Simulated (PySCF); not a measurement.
# One shape, several levels: doublet [SiH4]+

Aim: a comparison of 6 runs (U-r2SCAN/STO-3G, UPBE/STO-3G, UPBE0/STO-3G, NEVPT2(3,3)/STO-3G, NEVPT2(7,8)/STO-3G, UCCSD(T)/STO-3G) of doublet [SiH4]+. 

The results are computed with PySCF 2.14.0.

13 further runs of the same task are left out: 1 that didn't finish, 12 set aside as unsound or not needed.

**Experimental background.**

All values here are for the gas-phase molecule and come from reference works, so they suit general comparison rather than fine tests. The Si–H bond length is given as 1.480 ± 0.005 Å [3], with 1.479 Å [1] and 1.481 Å [2] beside it.

The vibrational fundamentals include the symmetric stretch ν₁ (a₁) at 2187.0 cm⁻¹, the antisymmetric stretch ν₃ (t₂) at 2190.6 cm⁻¹ and the bend ν₄ (t₂) at 914.2 cm⁻¹ [7]. Anharmonicity puts the observed stretches roughly 80 cm⁻¹ below harmonic frequencies, far more than the gap between the two.

The standard enthalpy of formation of the gas is 34.3 kJ/mol [4]; another compilation gives 8.2 kcal/mol at 298.15 K [6], which is the same value within rounding. Relative to a static reaction energy from solid silicon and H₂, zero-point motion raises the enthalpy by about 20 kJ/mol, and thermal terms at room temperature lower it by about 10 kJ/mol.

The first ionisation energy is 11.00 ± 0.02 eV [10]. This corresponds to the adiabatic threshold; vertical ionisation lies more than 1 eV higher, because the cation distorts strongly from the tetrahedral shape.

For the Si 2p core level, Rydberg series limits in soft X-ray absorption lie at 107.2 eV (2p₃/₂) and 107.8 eV (2p₁/₂) [9]. The difference of 0.6 eV is the spin-orbit splitting. Photoelectron spectroscopy gives a Si 2p binding energy of 107.1 eV [12], slightly below both limits.

Gas-kinetic measurements give Arrhenius activation energies for hydrogen abstraction. For attack by CF₃ they are 4.9 kcal/mol with SiH₄ and 6.0 kcal/mol with SiD₄; for CH₃ they are 6.9 and 8.2 kcal/mol [8]. Deuteration thus raises the activation energy by 1.1 and 1.3 kcal/mol, in the direction expected from the lower zero-point energy of the Si–D bond. These are fitted rate parameters, not classical barrier heights.

The remaining values are less secure. The bend ν₂ (e) is listed at 974.6 cm⁻¹ [7], a little above the usual value of about 970 cm⁻¹. Stretching frequencies of 2180 cm⁻¹ (symmetric) and 2183 cm⁻¹ (antisymmetric) [1] are old and several cm⁻¹ too low. A formation enthalpy of 30.54 kJ/mol [5] is likewise an older figure, below the now usual 34 kJ/mol. The average dipole polarizability of 5.44 × 10⁻²⁴ cm³ [11] is unusually high, the usual value being about 4.8 × 10⁻²⁴ cm³.

Sources

[1] a printed reference work, on XH stretching frequencies of simple hydrides
[2] a printed reference work, on equilibrium geometries of small hydride molecules
[3] a printed reference work, on bond lengths and angles of inorganic molecules
[4] a printed reference work, on standard thermodynamic data of inorganic substances
[5] a printed reference work, on standard thermochemical data of inorganic and organic substances
[6] a printed reference work, on standard thermochemical properties of inorganic compounds
[7] a printed reference work, on vibrational frequencies of small polyatomic molecules
[8] a printed reference work, on gas-phase hydrogen abstraction by radicals from silanes
[9] a printed reference work, on synchrotron absorption and photoionization spectroscopy of molecules
[10] a printed reference work, on ionisation energies of gas-phase atoms and small molecules
[11] a printed reference work, on average electric dipole polarizabilities of molecules
[12] a printed reference work, on core-level binding energies from photoelectron spectroscopy

The runs below aren't set against these values.

**1. The structure to begin with**

The species is [SiH4]+ (5 atoms), meant as a doublet with charge +1. As SMILES of the parent species, `[H][Si]([H])([H])[H]`. The coordinates come from a GFN2-xTB relaxation. That shape belongs to the parent species and isn't relaxed for this state.

Bond lengths: Si1–H2 1.461 Å, Si1–H3 1.461 Å, Si1–H4 1.461 Å, Si1–H5 1.461 Å. Angles: H2–Si1–H3 109.5°, H2–Si1–H4 109.5°, H2–Si1–H5 109.5°, H3–Si1–H4 109.5°, H3–Si1–H5 109.5°, H4–Si1–H5 109.5°.

**2. The energy at U-r2SCAN/STO-3G (run 1)**

job.py

```python
from pyscf import gto, dft

mol = gto.M(
    atom='''
Si     0.000113    -0.000076     0.000170
H      0.021354    -0.036717     2.760663
H      2.595444     0.021278    -0.940630
H     -1.316345     2.261435    -0.880083
H     -1.300566    -2.245921    -0.940120
''',
    charge=1,
    basis='sto-3g',
    unit='bohr',
    verbose=3,
    spin=1,
    max_memory=1860,
)

mf = dft.UKS(mol)
mf.xc = 'r2scan'
mf.grids.level = 5
mf.conv_tol = 1e-10
mf.kernel()
if not mf.converged:
    mf = mf.newton().run(mf.mo_coeff, mf.mo_occ)

etot = mf.e_tot
print('E(%s) = %.9f' % ('R2SCAN', etot))
```

Run with:

```console
$ OMP_NUM_THREADS=1 python job.py
```

The program printed:

```text
WARN: HOMO -0.337905851446296 >= LUMO -0.337905851446295

converged SCF energy = -288.073563979053  <S^2> = 0.75437471  2S+1 = 2.0043699
E(R2SCAN) = -288.073563979
```

It took 6.3 s on 1 thread of Arm Neoverse V1, shared host; peak memory 0.19 GiB.

**3. A single-point energy at UPBE/STO-3G (run 2)**

start.xyz

```xyz
5
H4Si
Si     0.000060    -0.000040     0.000090
H      0.011300    -0.019430     1.460880
H      1.373450     0.011260    -0.497760
H     -0.696580     1.196700    -0.465720
H     -0.688230    -1.188490    -0.497490
```

input.py

```python
from pyscf import gto, dft

system = gto.M(
    atom='start.xyz',
    spin=1,
    basis='sto-3g',
    verbose=3,
    max_memory=1860,
    charge=1,
)

ks = dft.UKS(system, xc='pbe')
ks.conv_tol = 1e-10
ks.grids.level = 5
ks.kernel()
if not ks.converged:
    ks = ks.newton().run(ks.mo_coeff, ks.mo_occ)

e_final = ks.e_tot
print(f'total energy: {e_final:.8f} hartree')
```

Run with:

```console
$ OMP_NUM_THREADS=1 python input.py
```

The program printed:

```text
converged SCF energy = -287.931258082987  <S^2> = 0.75185463  2S+1 = 2.0018538
total energy: -287.93125808 hartree
```

Run time: 5.4 s. Hardware: 1 thread of Arm Neoverse V1, shared host; peak memory 0.18 GiB.

Run 3 isn't shown in full; the table further down has it.

**4. A single-point energy at NEVPT2(3,3)/STO-3G (run 4)**

calc.py

```python
import numpy
from pyscf import gto, scf, mp, mcscf, mrpt

mol = gto.M(
    atom='''
Si   0.000060  -0.000040   0.000090
H    0.011300  -0.019430   1.460880
H    1.373450   0.011260  -0.497760
H   -0.696580   1.196700  -0.465720
H   -0.688230  -1.188490  -0.497490
''',
    max_memory=1860,
    spin=1,
    verbose=4,
    charge=1,
    basis='sto-3g',
)

calc0 = mol.ROHF()
calc0.conv_tol = 1e-10
calc0.kernel()
if not calc0.converged:
    calc0 = calc0.newton().run(calc0.mo_coeff, calc0.mo_occ)

pt = mp.MP2(scf.addons.convert_to_uhf(calc0)).run()
noons, natorbs = mcscf.addons.make_natural_orbitals(pt)
print('natural occupations', numpy.round(noons[:40], 4))
cas = mcscf.CASSCF(calc0, 3, 3)
cas.fix_spin_(ss=0.75)
cas.natorb = True
cas.kernel(natorbs)
e_pt2 = mrpt.NEVPT(cas).kernel()
etot = cas.e_tot + e_pt2
print(f'total energy: {etot:.8f} hartree')
```

Run with:

```console
$ OMP_NUM_THREADS=1 python calc.py
```

The program printed:

```text
PySCF version 2.14.0

[... 61 lines left out ...]
converged SCF energy = -287.512830514964
[... 77 lines left out ...]
1-step CASSCF converged in  15 macro (234 JK  50 micro) steps
[... 15 lines left out ...]
CASSCF energy = -287.530802594962
[... 27 lines left out ...]
Nevpt2 Energy = -0.033729477359226
total energy: -287.56453207 hartree
```

Wall time 1.4 s (1 thread of Arm Neoverse V1, shared host); peak memory 0.12 GiB.

Run 5 isn't shown in full; the table further down has it.

**5. A single-point energy at UCCSD(T)/STO-3G (run 6)**

geometry.xyz

```xyz
5
H4Si
Si     0.000060    -0.000040     0.000090
H      0.011300    -0.019430     1.460880
H      1.373450     0.011260    -0.497760
H     -0.696580     1.196700    -0.465720
H     -0.688230    -1.188490    -0.497490
```

run.py

```python
from pyscf import gto, cc

mol = gto.M(
    atom='geometry.xyz',
    verbose=4,
    basis='sto-3g',
    spin=1,
    max_memory=1860,
    charge=1,
)

mf = mol.UHF()
mf.conv_tol = 1e-10
mf.kernel()
if not mf.converged:
    mf = mf.newton().run(mf.mo_coeff, mf.mo_occ)

mycc = cc.CCSD(mf, frozen=5)
mycc.kernel()
e_t = mycc.ccsd_t()
e_final = mycc.e_tot + e_t
print('Final energy', e_final)
```

Run with:

```console
$ OMP_NUM_THREADS=1 python run.py
```

The program printed:

```text
PySCF version 2.14.0

[... 39 lines left out ...]
WARN: beta  nocc = 8  HOMO -0.377921107348957 >= LUMO -0.377885089399831
[... 70 lines left out ...]
converged SCF energy = -287.51525024709  <S^2> = 0.75887394  2S+1 = 2.0088543
[... 12 lines left out ...]
Init t2, MP2 energy = -0.0398378661321746
[... 17 lines left out ...]
UCCSD converged
[... 2 lines left out ...]
Final energy -287.57846779414916
```

Wall time 0.91 s (1 thread of Arm Neoverse V1, shared host); peak memory 0.12 GiB.

**6. The series**

```tsv
run	level	integration grid	active selection	energy (Eh)	HOMO energy (eV)	LUMO energy (eV)	⟨S²⟩	wall time
1	U-r2SCAN/STO-3G	5	–	-288.073564	-15.86	-15.53	0.754	6.3 s
2	UPBE/STO-3G	5	–	-287.931258	-15.63	-15.52	0.752	5.4 s
3	UPBE0/STO-3G	5	–	-287.966428	-16.41	-14.73	0.755	7.5 s
4	NEVPT2(3,3)/STO-3G	–	mp2 natural orbitals	-287.564532	–	–	–	1.4 s
5	NEVPT2(7,8)/STO-3G	–	mp2 natural orbitals	-287.582261	–	–	–	2.1 s
6	UCCSD(T)/STO-3G	–	–	-287.578468	-19.29	-10.15	0.759	0.91 s
```

**7. Summary of results**

| quantity | value |
| --- | --- |
| run 6: total energy | -287.57847 Eh |
| run 6: HOMO energy (Hartree–Fock orbitals) (highest over α and β) | -19.29 eV |
| run 6: LUMO energy (Hartree–Fock orbitals) (lowest over α and β) | -10.15 eV |
| run 6: correlation energy (5 core orbitals frozen) | -63.2 mEh |
| run 6: (T) correction | -0.64 mEh |
| run 6: ⟨S²⟩ of the reference determinant | 0.759 |
| run 6: T1 diagnostic | 0.014 |

**Reading.** Totals of different functionals can't be ranked against each other. In runs 1, 2, 3, 4, 5, 6 the basis is minimal, so the values are rough. All runs together took 24 s, the longest 7.5 s.
